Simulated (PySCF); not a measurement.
# OsO4: NMR shieldings, spin-spin couplings, relativistic core levels, part 3 of 3

PySCF 2.14.0. Atoms count from 0. The steps go on from the part before.

### Step 8. NMR shieldings: PBE0/pcJ-1 Os:dyall-v2z, spin-free

What the job is given:

```
{"job": {"kind": "hnmr", "xc": "PBE0", "basis": {"default": "pcJ-1", "Os": "dyall-v2z"}, "rel": "sf"}, "charge": 0, "multiplicity": 1}
O      0.993291    -0.507120     1.804066
Os     0.465579     0.654952     0.692663
O     -0.305879     1.914453     1.519588
O      1.795662     1.267788    -0.156378
O     -0.620441    -0.056118    -0.394103
```

With the program's defaults for keys left out, this is: PBE0/pcJ-1 Os:dyall-v2z GIAO NMR shielding, spin-free X2C, Gaussian nuclei, gas phase.

Log:

```text
spin-free SCF
coarse grid: 29680 points
cycle   1  E = -17553.2984057747  dE =  2.382e+00  |g| = 4.485e+00  |ddm| = 2.771e+00
cycle   2  E = -17537.6377816594  dE =  1.566e+01  |g| = 1.299e+01  |ddm| = 1.207e+01
cycle   3  E = -17554.7073145429  dE = -1.707e+01  |g| = 3.297e+00  |ddm| = 9.136e+00
cycle   4  E = -17556.2476479472  dE = -1.540e+00  |g| = 5.264e-01  |ddm| = 1.653e+00
cycle   5  E = -17556.2074105759  dE =  4.024e-02  |g| = 5.424e-01  |ddm| = 3.065e-01
cycle   6  E = -17556.2467873368  dE = -3.938e-02  |g| = 1.991e-01  |ddm| = 2.745e-01
cycle   7  E = -17556.2541404150  dE = -7.353e-03  |g| = 2.794e-02  |ddm| = 1.075e-01
cycle   8  E = -17556.2542433602  dE = -1.029e-04  |g| = 9.924e-03  |ddm| = 1.555e-02
cycle   9  E = -17556.2542518387  dE = -8.479e-06  |g| = 7.210e-03  |ddm| = 7.955e-03
cycle  10  E = -17556.2542613585  dE = -9.520e-06  |g| = 1.045e-03  |ddm| = 3.614e-03
final grid: 60608 points
cycle  11  E = -17556.2538488134  dE = -7.873e-05  |g| = 4.435e-02  |ddm| = 2.125e-03
cycle  12  E = -17556.2538357984  dE =  1.301e-05  |g| = 1.069e-02  |ddm| = 5.840e-03
cycle  13  E = -17556.2537159991  dE =  1.198e-04  |g| = 3.242e-02  |ddm| = 1.795e-02
cycle  14  E = -17556.2538497526  dE = -1.338e-04  |g| = 1.404e-03  |ddm| = 1.362e-02
cycle  15  E = -17556.2538501018  dE = -3.492e-07  |g| = 9.884e-05  |ddm| = 6.874e-04
cycle  16  E = -17556.2538501029  dE = -1.193e-09  |g| = 3.261e-05  |ddm| = 4.913e-05
converged SCF energy = -17556.2538501029
check of the scalar solution
cycle   1  E = -17556.2538501029  dE = -1.756e+04  |FDS-SDF| = 3.261e-05
cycle   2  E = -17556.2538501023  dE =  6.512e-10  |FDS-SDF| = 8.020e-05
converged, E = -17556.2538501023

Field gradients (au) and densities at the nuclei (bohr^-3)
atom        Vxx        Vyy        Vzz        centre      nuclear mean
  0 O     -0.2069    -0.2075     0.4144        311.851        311.840
  1 Os    -0.0049    -0.0144     0.0193    1669548.624    1540505.214
  2 O     -0.2068    -0.2078     0.4145        311.851        311.840
  3 O     -0.2065    -0.2077     0.4142        311.851        311.840
  4 O     -0.2065    -0.2080     0.4145        311.851        311.840
without picture change
  1 Os                           0.0237                   4329676.558

Core orbital energies (eV)
atom   shell        mean    spread
  1 Os 1s       -73780.784   0.000
  1 Os 2s       -12889.757   0.000
  1 Os 3s        -3021.129   0.000
  1 Os 4s         -651.070   0.000
  1 Os 5s         -101.591   0.000
  1 Os 2p       -11266.642   0.000
  1 Os 3p        -2539.807   0.000
  1 Os 4p         -491.567   0.000
  1 Os 5p          -60.103   0.001
  1 Os 3d        -1981.535   0.000
  1 Os 4d         -287.675   0.002
  1 Os 4f          -62.279   0.023

Shielding tensors (ppm)
atom      isotropic    diamagn.    paramagn.     s11        s22        s33       span
  0 O      -559.78      400.40     -960.17    -696.58    -491.62    -491.12     205.46
  1 Os    -1092.38     9236.63   -10329.01   -1098.94   -1091.06   -1087.15      11.79
  2 O      -560.26      400.00     -960.26    -696.84    -492.55    -491.40     205.44
  3 O      -560.50      400.30     -960.80    -696.90    -492.92    -491.67     205.23
  4 O      -560.68      401.38     -962.06    -697.05    -493.16    -491.83     205.21
```

It took 74 s on 1 thread of Arm Neoverse V2, shared host; peak memory 1.3 GiB.

### Step 9. NMR shieldings: PBE0/pcJ-1 Os:dyall-v2z, spin-free

What the job is given:

```
{"job": {"kind": "hnmr", "xc": "PBE0", "basis": {"default": "pcJ-1", "Os": "dyall-v2z"}, "rel": "sf", "two": true}, "charge": 0, "multiplicity": 1}
O      0.993291    -0.507120     1.804066
Os     0.465579     0.654952     0.692663
O     -0.305879     1.914453     1.519588
O      1.795662     1.267788    -0.156378
O     -0.620441    -0.056118    -0.394103
```

Level: PBE0/pcJ-1 Os:dyall-v2z GIAO NMR shielding, X2C without spin-orbit coupling but with the spin-dependent field terms, Gaussian nuclei, gas phase.

Log:

```text
spin-free SCF
coarse grid: 29680 points
cycle   1  E = -17553.2984057747  dE =  2.382e+00  |g| = 4.485e+00  |ddm| = 2.771e+00
cycle   2  E = -17537.6377816594  dE =  1.566e+01  |g| = 1.299e+01  |ddm| = 1.207e+01
cycle   3  E = -17554.7073145429  dE = -1.707e+01  |g| = 3.297e+00  |ddm| = 9.136e+00
cycle   4  E = -17556.2476479472  dE = -1.540e+00  |g| = 5.264e-01  |ddm| = 1.653e+00
cycle   5  E = -17556.2074105759  dE =  4.024e-02  |g| = 5.424e-01  |ddm| = 3.065e-01
cycle   6  E = -17556.2467873368  dE = -3.938e-02  |g| = 1.991e-01  |ddm| = 2.745e-01
cycle   7  E = -17556.2541404150  dE = -7.353e-03  |g| = 2.794e-02  |ddm| = 1.075e-01
cycle   8  E = -17556.2542433602  dE = -1.029e-04  |g| = 9.924e-03  |ddm| = 1.555e-02
cycle   9  E = -17556.2542518387  dE = -8.479e-06  |g| = 7.210e-03  |ddm| = 7.955e-03
cycle  10  E = -17556.2542613585  dE = -9.520e-06  |g| = 1.045e-03  |ddm| = 3.614e-03
final grid: 60608 points
cycle  11  E = -17556.2538488134  dE = -7.873e-05  |g| = 4.435e-02  |ddm| = 2.125e-03
cycle  12  E = -17556.2538357984  dE =  1.301e-05  |g| = 1.069e-02  |ddm| = 5.840e-03
cycle  13  E = -17556.2537159991  dE =  1.198e-04  |g| = 3.242e-02  |ddm| = 1.795e-02
cycle  14  E = -17556.2538497526  dE = -1.338e-04  |g| = 1.404e-03  |ddm| = 1.362e-02
cycle  15  E = -17556.2538501018  dE = -3.492e-07  |g| = 9.884e-05  |ddm| = 6.874e-04
cycle  16  E = -17556.2538501029  dE = -1.193e-09  |g| = 3.261e-05  |ddm| = 4.913e-05
converged SCF energy = -17556.2538501029
two-component SCF
cycle   1  E = -17556.2538501071  dE = -1.756e+04  |FDS-SDF| = 3.261e-05
cycle   2  E = -17556.2538501063  dE =  8.185e-10  |FDS-SDF| = 8.020e-05
converged, E = -17556.2538501063

Field gradients (au) and densities at the nuclei (bohr^-3)
atom        Vxx        Vyy        Vzz        centre      nuclear mean
  0 O     -0.2069    -0.2075     0.4144        311.851        311.840
  1 Os    -0.0049    -0.0144     0.0193    1669548.624    1540505.214
  2 O     -0.2068    -0.2078     0.4145        311.851        311.840
  3 O     -0.2065    -0.2077     0.4142        311.851        311.840
  4 O     -0.2065    -0.2080     0.4145        311.851        311.840
without picture change
  1 Os                           0.0237                   4329676.558

Core orbital energies (eV)
atom   shell        mean    spread
  1 Os 1s       -73780.784   0.000
  1 Os 2s       -12889.757   0.000
  1 Os 3s        -3021.129   0.000
  1 Os 4s         -651.070   0.000
  1 Os 5s         -101.591   0.000
  1 Os 2p1/2    -11266.642   0.000
  1 Os 2p3/2    -11266.642   0.000
  1 Os 3p1/2     -2539.808   0.000
  1 Os 3p3/2     -2539.807   0.000
  1 Os 4p1/2      -491.567   0.000
  1 Os 4p3/2      -491.567   0.000
  1 Os 5p1/2       -60.104   0.000
  1 Os 5p3/2       -60.103   0.000
  1 Os 3d3/2     -1981.535   0.000
  1 Os 3d5/2     -1981.535   0.000
  1 Os 4d3/2      -287.676   0.000
  1 Os 4d5/2      -287.675   0.002
  1 Os 4f5/2       -62.284   0.019
  1 Os 4f7/2       -62.275   0.003

Shielding tensors (ppm)
atom      isotropic    diamagn.    paramagn.     s11        s22        s33       span
  0 O      -556.65      398.19     -954.84    -693.59    -488.43    -487.94     205.65
  1 Os     3047.70     7971.62    -4923.92    3041.19    3049.04    3052.88      11.69
  2 O      -557.14      397.79     -954.93    -693.84    -489.37    -488.21     205.64
  3 O      -557.37      398.10     -955.47    -693.90    -489.74    -488.48     205.43
  4 O      -557.55      399.18     -956.73    -694.05    -489.97    -488.64     205.41
```

It took 3.4 min on 1 thread of Arm Neoverse V2, shared host; peak memory 1.7 GiB.

### Step 10. Spin-spin couplings: PBE0/pcJ-1 Os:dyall-v2z, spin-free

What the job is given:

```
{"job": {"kind": "hj", "xc": "PBE0", "basis": {"default": "pcJ-1", "Os": "dyall-v2z"}, "rel": "sf", "atoms": [1]}, "charge": 0, "multiplicity": 1}
O      0.993291    -0.507120     1.804066
Os     0.465579     0.654952     0.692663
O     -0.305879     1.914453     1.519588
O      1.795662     1.267788    -0.156378
O     -0.620441    -0.056118    -0.394103
```

Level: PBE0/pcJ-1 Os:dyall-v2z indirect spin-spin coupling, X2C without spin-orbit coupling, Gaussian nuclei, gas phase.

Log:

```text
spin-free SCF
coarse grid: 29680 points
cycle   1  E = -17553.2984057747  dE =  2.382e+00  |g| = 4.485e+00  |ddm| = 2.771e+00
cycle   2  E = -17537.6377816594  dE =  1.566e+01  |g| = 1.299e+01  |ddm| = 1.207e+01
cycle   3  E = -17554.7073145429  dE = -1.707e+01  |g| = 3.297e+00  |ddm| = 9.136e+00
cycle   4  E = -17556.2476479472  dE = -1.540e+00  |g| = 5.264e-01  |ddm| = 1.653e+00
cycle   5  E = -17556.2074105759  dE =  4.024e-02  |g| = 5.424e-01  |ddm| = 3.065e-01
cycle   6  E = -17556.2467873368  dE = -3.938e-02  |g| = 1.991e-01  |ddm| = 2.745e-01
cycle   7  E = -17556.2541404150  dE = -7.353e-03  |g| = 2.794e-02  |ddm| = 1.075e-01
cycle   8  E = -17556.2542433602  dE = -1.029e-04  |g| = 9.924e-03  |ddm| = 1.555e-02
cycle   9  E = -17556.2542518387  dE = -8.479e-06  |g| = 7.210e-03  |ddm| = 7.955e-03
cycle  10  E = -17556.2542613585  dE = -9.520e-06  |g| = 1.045e-03  |ddm| = 3.614e-03
final grid: 60608 points
cycle  11  E = -17556.2538488134  dE = -7.873e-05  |g| = 4.435e-02  |ddm| = 2.125e-03
cycle  12  E = -17556.2538357984  dE =  1.301e-05  |g| = 1.069e-02  |ddm| = 5.840e-03
cycle  13  E = -17556.2537159991  dE =  1.198e-04  |g| = 3.242e-02  |ddm| = 1.795e-02
cycle  14  E = -17556.2538497526  dE = -1.338e-04  |g| = 1.404e-03  |ddm| = 1.362e-02
cycle  15  E = -17556.2538501018  dE = -3.492e-07  |g| = 9.884e-05  |ddm| = 6.874e-04
cycle  16  E = -17556.2538501029  dE = -1.193e-09  |g| = 3.261e-05  |ddm| = 4.913e-05
converged SCF energy = -17556.2538501029
two-component SCF
cycle   1  E = -17556.2538501071  dE = -1.756e+04  |FDS-SDF| = 3.261e-05
cycle   2  E = -17556.2538501063  dE =  8.185e-10  |FDS-SDF| = 8.020e-05
converged, E = -17556.2538501063

Indirect spin-spin couplings
  i        j     bonds      J/Hz   K/1e19 T2/J   anisotropy/Hz
  1 187Os   0  17O    1      -14.12      374.30      -129.3
  1 187Os   2  17O    1      -14.02      371.79      -129.4
  1 187Os   3  17O    1      -14.02      371.82      -129.4
  1 187Os   4  17O    1      -13.97      370.42      -129.4
```

It took 3.1 min on 1 thread of Arm Neoverse V2, shared host; peak memory 1.2 GiB.

### Step 11. NMR shieldings: GIAO PBE0/pcJ-1 Os:def2-TZVP (core potentials), core potentials from Rb on, else non-relativistic

What the job is given:

```
{"job": {"kind": "hnmr", "xc": "PBE0", "basis": {"default": "pcJ-1", "Os": "def2-TZVP"}, "rel": "ecp", "pop": false}, "charge": 0, "multiplicity": 1}
O      0.993291    -0.507120     1.804066
Os     0.465579     0.654952     0.692663
O     -0.305879     1.914453     1.519588
O      1.795662     1.267788    -0.156378
O     -0.620441    -0.056118    -0.394103
```

Level: GIAO PBE0/pcJ-1 Os:def2-TZVP NMR shielding, scalar-relativistic core potentials on the heavy atoms, no spin-orbit coupling, gas phase.

Log:

```text
coarse grid: 29680 points
cycle   1  E = -390.5918687732  dE = -1.721e+01  |g| = 2.013e+00  |ddm| = 8.332e+00
cycle   2  E = -386.2845101162  dE =  4.307e+00  |g| = 5.218e+00  |ddm| = 4.281e+00
cycle   3  E = -391.2706355990  dE = -4.986e+00  |g| = 2.841e-01  |ddm| = 3.448e+00
cycle   4  E = -391.2801357448  dE = -9.500e-03  |g| = 1.519e-01  |ddm| = 2.971e-01
cycle   5  E = -391.2843324142  dE = -4.197e-03  |g| = 2.814e-02  |ddm| = 1.050e-01
cycle   6  E = -391.2844534884  dE = -1.211e-04  |g| = 1.242e-02  |ddm| = 1.815e-02
cycle   7  E = -391.2844819609  dE = -2.847e-05  |g| = 5.848e-04  |ddm| = 6.117e-03
cycle   8  E = -391.2844819970  dE = -3.614e-08  |g| = 3.050e-04  |ddm| = 4.065e-04
final grid: 60608 points
cycle   9  E = -391.2844799228  dE =  1.724e-07  |g| = 1.193e-03  |ddm| = 8.993e-04
cycle  10  E = -391.2844763859  dE =  3.537e-06  |g| = 4.463e-03  |ddm| = 2.789e-03
cycle  11  E = -391.2844801944  dE = -3.809e-06  |g| = 3.721e-05  |ddm| = 2.204e-03
cycle  12  E = -391.2844801944  dE = -2.979e-11  |g| = 3.379e-05  |ddm| = 2.928e-05
cycle  13  E = -391.2844801946  dE = -1.602e-10  |g| = 1.346e-05  |ddm| = 2.233e-05
converged SCF energy = -391.2844801946

GIAO shielding tensors (ppm)
atom      isotropic    diamagn.    paramagn.     s11        s22        s33       span
  0 O     -576.158     393.056    -969.215   -756.295   -486.358   -485.822    270.473
  1 Os         nan         nan         nan        nan        nan        nan        nan
  2 O     -580.610     392.485    -973.095   -750.300   -499.853   -491.675    258.624
  3 O     -580.820     392.942    -973.762   -750.326   -500.068   -492.065    258.261
  4 O     -580.974     394.543    -975.517   -750.437   -500.307   -492.178    258.259
```

Wall time 6.2 s (1 thread of Arm Neoverse V2, shared host); peak memory 1.1 GiB.

An atom whose core is replaced by a potential has no meaningful shielding, so its row holds no numbers.

### Step 12. Shieldings side by side

| run | Os1 | O3 | O2 | O4 | O0 | time |
| --- | --- | --- | --- | --- | --- | --- |
| step 3, PBE0/pcJ-1 Os:dyall-v2z, spin–orbit | 2829.5 | -544.5 | -544.2 | -544.8 | -543.8 | 5.8 min |
| step 6, PBE0/pcJ-1 Os:dyall-v2z, non-relativistic | -1353.3 | -736.3 | -735.9 | -736.5 | -735.2 | 73 s |
| step 8, PBE0/pcJ-1 Os:dyall-v2z, spin-free | -1092.4 | -560.5 | -560.3 | -560.7 | -559.8 | 74 s |
| step 9, PBE0/pcJ-1 Os:dyall-v2z, spin-free with spin-dependent field terms | 3047.7 | -557.4 | -557.1 | -557.6 | -556.7 | 3.4 min |
| step 11, GIAO PBE0/pcJ-1 Os:def2-TZVP (core potentials), core potentials from Rb on, else non-relativistic | – | -580.8 | -580.6 | -581.0 | -576.2 | 6.2 s |

### Step 13. Summary of results

What follows sums up all 3 parts.

| quantity | value |
| --- | --- |
| point group | Td |
| rotational constants (main isotopes) | 4.14, 4.14, 4.13 GHz |
| energy from spin-orbit coupling (step 3, PBE0/pcJ-1 Os:dyall-v2z, spin–orbit) | -14.4232 Eh |
| shieldings (step 3, PBE0/pcJ-1 Os:dyall-v2z, spin–orbit) | O0 -543.8, Os1 2829.5, O2 -544.2, O3 -544.5, O4 -544.8 ppm |
| energy from spin-orbit coupling (step 4, PBE0/pcJ-1 Os:dyall-v2z, spin–orbit) | -14.4232 Eh |
| largest reduced coupling (step 4, PBE0/pcJ-1 Os:dyall-v2z, spin–orbit) | Os1–O0: J = -14.3 Hz, K = 380·10¹⁹ T²/J |
| Os1 4f7/2 binding energy (step 5, PBE0/pcJ-1 Os:dyall-v2z, spin–orbit) | 64.9 eV, 4f5/2 67.8 eV |
| Os1 4d5/2 binding energy (step 5, PBE0/pcJ-1 Os:dyall-v2z, spin–orbit) | 285.9 eV, 4d3/2 300.7 eV |
| energy from spin-orbit coupling (step 5, PBE0/pcJ-1 Os:dyall-v2z, spin–orbit) | -14.4232 Eh |
| shieldings (step 6, PBE0/pcJ-1 Os:dyall-v2z, non-relativistic) | O0 -735.2, Os1 -1353.3, O2 -735.9, O3 -736.3, O4 -736.5 ppm |
| largest reduced coupling (step 7, PBE0/pcJ-1 Os:dyall-v2z, non-relativistic) | Os1–O0: J = -21.6 Hz, K = 572·10¹⁹ T²/J |
| shieldings (step 8, PBE0/pcJ-1 Os:dyall-v2z, spin-free) | O0 -559.8, Os1 -1092.4, O2 -560.3, O3 -560.5, O4 -560.7 ppm |
| shieldings (step 9, PBE0/pcJ-1 Os:dyall-v2z, spin-free with spin-dependent field terms) | O0 -556.7, Os1 3047.7, O2 -557.1, O3 -557.4, O4 -557.6 ppm |
| largest reduced coupling (step 10, PBE0/pcJ-1 Os:dyall-v2z, spin-free) | Os1–O0: J = -14.1 Hz, K = 374·10¹⁹ T²/J |
| shieldings (step 11, GIAO PBE0/pcJ-1 Os:def2-TZVP (core potentials), core potentials from Rb on, else non-relativistic) | O0 -576.2, O2 -580.6, O3 -580.8, O4 -581.0 ppm |

Relaxing lowered the energy by 0.472 eV in 4 steps; the close pair that moved most is Os1–O4, from 1.624 to 1.693 Å. No frequency check was run at this level, so the end point may be a saddle. Couplings to heavy atoms from non-relativistic runs lack large relativistic terms. The steps not marked spin–orbit leave spin-orbit coupling out. Os1 moves most between the runs, by 4401 ppm; the labels say what changes from run to run.
